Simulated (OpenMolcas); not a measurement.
**BrK (SMILES [K][Br]): a chain of runs**

We compute the energy (HF/ANO-RCC-VDZP), then the energy (CASSCF(10,10)/ANO-RCC-VDZP), then the energy (CASPT2(10,10)/ANO-RCC-VDZP) of BrK. 

Program for the calculation: OpenMolcas 26.06.

**What is known from experiment.**

Q: How long is the bond?
A: The equilibrium K–Br separation is given as 0.282 nm in a reference work [3]. This applies to the isolated molecule, not to the crystal.

Q: How much energy is needed to break it?
A: Reference works give 3.97 eV [3], 91.5 kcal/mol [4] and 378.7 kJ/mol [2]. The first two agree within rounding, and the third is lower by about 4 kJ/mol, or 0.04 eV. Spin–orbit coupling matters more than this spread: it lowers the ground level of the free bromine atom by about 0.15 eV, so a calculation that omits it gives a dissociation energy too high by about that amount.

Q: How large is the dipole moment?
A: Two compiled magnitudes are 10.63 D [5] and 10.41 D [6]. The second is an older value, and later measurements support the first.

Q: Does the molecule bind an extra electron?
A: Yes. The compiled electron affinity of the neutral molecule is 0.642 ± 0.01 eV [1], so the anion is stable against loss of the electron.

Q: What is known of the field gradient at the bromine nucleus?
A: The quadrupole coupling constant of ⁷⁹Br has a magnitude of 10.244 MHz in a 1955 compilation [7]. Comparing it with a computed field gradient also requires the nuclear quadrupole moment of ⁷⁹Br.

Sources

[1] a printed reference work, on electron affinities of molecules and radicals
[2] a printed reference work, on melting points, boiling points and bond dissociation energies
[3] a printed reference work, on ionic bonding in diatomic molecules
[4] a printed reference work, on polar covalence and bond energies of gaseous halides
[5] a printed reference work, on molecular shape, bond polarity and dipole moments
[6] a printed reference work, on bond lengths and dipole moments of small molecules
[7] a printed reference work, on nuclear quadrupole coupling in diatomic halides

The runs below aren't set against these values.

### 1 Starting point

BrK has 2 atoms, charge 0, and is taken as a singlet. SMILES: `[K][Br]`. The coordinates come from a PBE0-D4/def2-TZVP relaxation.

Bond lengths: K1–Br2 2.848 Å.

### 2 The energy at HF/ANO-RCC-VDZP (DKH2, RICD fitting) (run 1)

Input file step1.input:

```
* BrK Hartree-Fock
>>> EXPORT MOLCAS_PRINT=2

&gateway
 coord
 2
 bohr
 K      2.31869395    -0.86870710     1.15915800
 Br    -2.26294703     0.75494559    -1.15141013
 basis=ANO-RCC-VDZP
 group=NoSym
 ricd

&seward

&scf
 prorbitals=1 1
```

Started as:

```sh
$ export MOLCAS_MEM=1860
$ pymolcas step1.input > step1.log
```

Log:

```text
--- Start Module: gateway ---

                                              &GATEWAY

                       available to each process: 1.9 GB of memory, 1 thread

++    Symmetry information:
      ---------------------

                    Character Table for C1

                             E
                    a        1  x, y, xy, Rz, z, xz, Ry, yz, Rx, I
--

++    Basis set information:
      ----------------------

      Basis set label: K.ANO-RCC...5S4P1D.

      Electronic valence basis set:
      ------------------
      Associated Effective Charge  19.000000 au
      Associated Actual Charge     19.000000 au
      Nuclear Model: Point charge

      Shell  nPrim  nBasis  Cartesian Spherical Contaminant
         s      21       5        X
         p      16       4        X
         d       5       1                 X

      Basis set label: BR.ANO-RCC...5S4P2D.

      Electronic valence basis set:
      ------------------
      Associated Effective Charge  35.000000 au
      Associated Actual Charge     35.000000 au
      Nuclear Model: Point charge

      Shell  nPrim  nBasis  Cartesian Spherical Contaminant
[... 78 lines left out ...]
      Nuclear repulsion energy =  123.55898426
[... 43 lines left out ...]
++ Convergence information
                                   SCF        iterations: Energy and convergence statistics
[... 16 lines left out ...]
       Convergence after   9 Iterations
[... 3 lines left out ...]
 *                                             SCF/KS-DFT Program, Final results                                             *
 *                                                       Final Results                                                       *
[... 106 lines left out ...]
++    Molecular properties:
      ---------------------

      Charge (e):
                      =   -0.0000
      Dipole Moment (debye):
      Origin of the operator (angstrom)=   -0.3961    0.1155   -0.2052
                   X=  1.0154E+01               Y= -3.5984E+00               Z=  5.1208E+00           Total=  1.1928E+01
      Quadrupole Moment (debye*angstrom):
      Origin of the operator (angstrom)=   -0.3961    0.1155   -0.2052
                  XX= -2.1669E+01              XY= -3.5406E+00              XZ=  5.0385E+00              YY= -3.0406E+01
                  YZ= -1.7856E+00              ZZ= -2.9119E+01
      In traceless form (debye*angstrom)
                  XX=  8.0931E+00              XY= -5.3109E+00              XZ=  7.5578E+00              YY= -5.0112E+00
                  YZ= -2.6783E+00              ZZ= -3.0818E+00
--

--- Stop Module: scf /rc=_RC_ALL_IS_WELL_ ---

.##################.
.# Happy landing! #.
.##################.

    Timing: Wall=5.19 User=4.44 System=0.60
```

Wall time 5.4 s (1 thread of Intel Xeon 6975P-C (Granite Rapids), shared host); peak memory 0.26 GiB.

### 3 The energy at CASSCF(10,10)/ANO-RCC-VDZP (DKH2, RICD fitting) (run 2)

Input file step2.inp:

```
>>> EXPORT MOLCAS_PRINT=2

&gateway
  coord
  2
  bohr
  K      2.31869395    -0.86870710     1.15915800
  Br    -2.26294703     0.75494559    -1.15141013
  basis=ANO-RCC-VDZP
  group=NoSym
  ricd

&seward

&rasscf
  fileorb=$CurrDir/step1.ScfOrb
  spin=1
  nactel=10 0 0
  inactive=22
  ras2=10
  orblisting=Nothing
  orbappear=Compact
```

Started as:

```sh
$ export MOLCAS_MEM=1860
$ pymolcas step2.inp > step2.log
```

Log:

```text
--- Start Module: gateway ---

                                              &GATEWAY

                       available to each process: 1.9 GB of memory, 1 thread

++    Symmetry information:
      ---------------------

                    Character Table for C1

                             E
                    a        1  x, y, xy, Rz, z, xz, Ry, yz, Rx, I
--

++    Basis set information:
      ----------------------

      Basis set label: K.ANO-RCC...5S4P1D.

      Electronic valence basis set:
      ------------------
      Associated Effective Charge  19.000000 au
      Associated Actual Charge     19.000000 au
      Nuclear Model: Point charge

      Shell  nPrim  nBasis  Cartesian Spherical Contaminant
         s      21       5        X
         p      16       4        X
         d       5       1                 X

      Basis set label: BR.ANO-RCC...5S4P2D.

      Electronic valence basis set:
      ------------------
      Associated Effective Charge  35.000000 au
      Associated Actual Charge     35.000000 au
      Nuclear Model: Point charge

      Shell  nPrim  nBasis  Cartesian Spherical Contaminant
[... 78 lines left out ...]
      Nuclear repulsion energy =  123.55898426
[... 78 lines left out ...]
 ###    WARNING: Large orbital rotation.                                     ###
[... 7 lines left out ...]
 ###    WARNING: Large orbital rotation.                                     ###
[... 7 lines left out ...]
 ###    WARNING: Large orbital rotation.                                     ###
[... 13 lines left out ...]
      Convergence after 73 iterations
[... 12 lines left out ...]
      conf/sym  1111111111     Coeff  Weight
[... 16 lines left out ...]
      RASSCF energy for state  1                  -3205.95363098
[... 42 lines left out ...]
      Dipole Moment (debye):
[... 67 lines left out ...]
--

      Average orbitals are written to the RASORB file
      Natural orbitals for root   1 are written to the RASORB.1 file
      Spin density orbitals for root   1 are written to the SPDORB.1 file

--- Stop Module: rasscf /rc=_RC_ALL_IS_WELL_ ---
--- Module rasscf spent 18 seconds ---

.##################.
.# Happy landing! #.
.##################.

    Timing: Wall=24.29 User=22.52 System=1.41
```

It took 25 s on 1 thread of Intel Xeon 6975P-C (Granite Rapids), shared host; peak memory 0.26 GiB.

### 4 The energy at CASPT2(10,10)/ANO-RCC-VDZP (DKH2, RICD fitting, ipea shift 0.25 Eh, pt2 variant SS) (run 3)

Input file step3.inp:

```
&GATEWAY
 Coord
 2
 bohr
 K      2.31869395    -0.86870710     1.15915800
 Br    -2.26294703     0.75494559    -1.15141013
 Basis = ANO-RCC-VDZP
 Group = NoSym
 RICD

&SEWARD

&RASSCF
 FileOrb = $CurrDir/step2.RasOrb
 Spin = 1
 Nactel = 10 0 0
 Inactive = 22
 Ras2 = 10
 OrbListing = Nothing
 OrbAppear = Compact

&CASPT2
 Imaginary = 0.2
```

Started as:

```sh
$ export MOLCAS_MEM=1860
$ pymolcas step3.inp > step3.log
```

Log, cut to the lines that bear on the results:

```text
--- Start Module: gateway ---
[...]
      printout of CI-coefficients larger than  0.05 for root  1
[... 7 lines left out ...]
      Natural orbitals and occupation numbers for root  1
[... 10 lines left out ...]
      RASSCF energy for state  1                  -3205.95363101
[... 13 lines left out ...]
      Von Neumann Entropy (Root   1) =  0.37239
[... 100 lines left out ...]
      Spin density orbitals for root   1 are written to the SPDORB.1 file
[...]
      Reference weight:           0.96099
[...]
::    CASPT2 Root  1     Total energy:  -3206.06166474
[...]
--- Stop Module: caspt2 /rc=_RC_ALL_IS_WELL_ ---
[...]
```

Wall time 14 s (1 thread of Intel Xeon 6975P-C (Granite Rapids), shared host); peak memory 0.26 GiB.

### 5 What came out

| quantity | value |
| --- | --- |
| run 1, HF/ANO-RCC-VDZP: total energy | -3205.86618 Eh |
| run 1, HF/ANO-RCC-VDZP: dipole moment | 11.93 D |
| run 1, HF/ANO-RCC-VDZP: HOMO energy | -8.32 eV |
| run 1, HF/ANO-RCC-VDZP: LUMO energy | -0.28 eV |
| run 1, HF/ANO-RCC-VDZP: HOMO–LUMO gap | 8.05 eV |
| run 2, CASSCF(10,10)/ANO-RCC-VDZP: total energy | -3205.95363 Eh |
| run 2, CASSCF(10,10)/ANO-RCC-VDZP: dipole moment (CASSCF density) | 12.02 D |
| run 3, CASPT2(10,10)/ANO-RCC-VDZP: total energy | -3206.06166 Eh |
| run 3, CASPT2(10,10)/ANO-RCC-VDZP: dipole moment (CASSCF density) | 12.02 D |
